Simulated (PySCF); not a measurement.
# CF2 (SMILES F[C]F): B3LYP/6-31G(d) (spherical functions)

Aim: the energy change on altering one bond length of CF2 at B3LYP/6-31G* (spherical functions), from 2 runs. 

The results are computed with PySCF 2.14.0.

2 further runs of the same task are left out: 2 set aside as unsound or not needed.

**Experimental background.**

Difluorocarbene is a bent triatomic molecule with a singlet ground state, X ¹A₁. The values below are for the gas and come from reference works.

The rotational constants of the ground vibrational level are A₀ = 2.947 cm⁻¹, B₀ = 0.417 cm⁻¹ and C₀ = 0.365 cm⁻¹ [6], which make the molecule a nearly prolate asymmetric top. The F–C–F angle is 104.9° in the r₀ structure [6], an effective geometry that includes zero-point motion. The electric dipole moment is given as 0.47 D [4] and 0.46 D [5].

The enthalpy of formation from the elements, derived from a photoionization onset, is −199.7 ± 5.6 kJ/mol at 0 K and −199.2 ± 5.6 kJ/mol at 298 K [1]. Another compiled value at 298 K is −194.1 ± 9.2 kJ/mol [3], which agrees within the uncertainties. An old value for 0 K, −43.6 ± 1.5 kcal/mol [2], or about −180 kJ/mol, is less negative than later work indicates, and its stated uncertainty should not be relied on. In a comparison made through atomization energies, the zero-point energy of CF₂, roughly 18 kJ/mol, has to be subtracted from the static binding energy; it is larger than any of these uncertainties.

The electron affinity is listed as 0.165 ± 0.01 eV [8]. This is an older value, and later work gives about 0.18 eV.

In fluorocarbon plasmas, CF₂ has been detected by laser-induced fluorescence with excitation at 226 nm in the A ¹B₁ ← X ¹A₁ system [7]. That wavelength pumps a high vibronic band. It is neither the absorption maximum nor the band origin, which lies near 270 nm, and so is not a vertical or adiabatic excitation energy.

Sources

[1] a printed reference work, on dissociative photoionization thermochemistry of fluorinated ethenes
[2] a printed reference work, on enthalpies of formation of small gas molecules
[3] a printed reference work, on heats of formation of free radicals
[4] a printed reference work, on electric dipole moments of small molecules
[5] a printed reference work, on gas-phase electric dipole moments of small molecules
[6] a printed reference work, on rotational constants and geometry of small molecules
[7] a printed reference work, on laser-induced fluorescence detection of plasma species
[8] a printed reference work, on electron affinities of molecules and radicals

The runs below aren't set against these values.

### 1 The structure to begin with

CF2: 3 atoms, total charge 0, spin state singlet. SMILES: `F[C]F`. The shape is that of a PBE0-D4/def2-TZVP optimisation.

Bond lengths: F1–C2 1.296 Å, C2–F3 1.296 Å. Angles: F1–C2–F3 104.7°.

### 2 The energy at B3LYP/6-31G(d) (spherical functions)

The input, run.py:

```python
from pyscf import gto, dft

mol = gto.M(
    atom='''
F    0.316310   0.971410   0.281600
C    0.382340  -0.318520   0.175150
F   -0.698640  -0.652890  -0.456750
''',
    spin=0,
    verbose=3,
    max_memory=1860,
    basis='6-31g*',
)

ks = dft.RKS(mol, xc='b3lyp')
ks.grids.level = 5
ks.conv_tol = 1e-10
ks.kernel()
if not ks.converged:
    ks = ks.newton().run(ks.mo_coeff, ks.mo_occ)

e_final = ks.e_tot
print('E(%s) = %.9f' % ('B3LYP', e_final))
```

Launch:

```bash
$ OMP_NUM_THREADS=1 python run.py
```

The log of the run:

```text
converged SCF energy = -237.685867742248
E(B3LYP) = -237.685867742
```

Run time: 11 s. Hardware: 1 thread of Intel Xeon at 2.50GHz (Skylake/Cascade Lake), shared host; peak memory 0.25 GiB.

### 3 The distorted shape at the same level

The input, run.py:

```python
from pyscf import gto, dft

mol = gto.M(
    atom='F 0.856799 1.138595 0.597549; C 0.922829 -0.151335 0.491099; F -0.698640 -0.652890 -0.456750',
    basis='6-31g*',
    charge=0,
    spin=0,
    verbose=3,
    max_memory=1860,
)

ks = dft.RKS(mol, xc='b3lyp')
ks.grids.level = 5
ks.conv_tol = 1e-10
ks.kernel()
if not ks.converged:
    ks = ks.newton().run(ks.mo_coeff, ks.mo_occ)

e_tot = ks.e_tot
print(f'total energy: {e_tot:.8f} hartree')
```

Launch:

```bash
$ OMP_NUM_THREADS=1 python run.py
```

The log of the run:

```text
converged SCF energy = -237.594589818337
total energy: -237.59458982 hartree
```

It took 12 s on 1 thread of Intel Xeon at 2.50GHz (Skylake/Cascade Lake), shared host; peak memory 0.25 GiB.

### 4 Outcome

At B3LYP/6-31G* (spherical functions):

| quantity | value |
| --- | --- |
| first shape: total energy | -237.68587 Eh |
| first shape: dipole moment | 0.72 D |
| first shape: HOMO energy | -7.89 eV |
| first shape: LUMO energy | -1.91 eV |
| first shape: HOMO–LUMO gap | 5.98 eV |
| distorted shape: total energy | -237.59459 Eh |
| distorted shape: dipole moment | 3.05 D |
| distorted shape: HOMO energy | -8.71 eV |
| distorted shape: LUMO energy | -4.20 eV |
| distorted shape: HOMO–LUMO gap | 4.51 eV |
| energy change with the C2–F3 bond stretched from 1.296 to 1.944 Å | 2.484 eV |

With the C2–F3 bond stretched from 1.296 to 1.944 Å the energy rises by 2.48 eV (57 kcal/mol). The first shape isn't relaxed at this level, so the change isn't measured from a minimum. Mulliken charges (first shape) run from -0.18 on F1 to +0.37 on C2. Mulliken charges (distorted shape) run from -0.37 on F3 to +0.47 on C2.
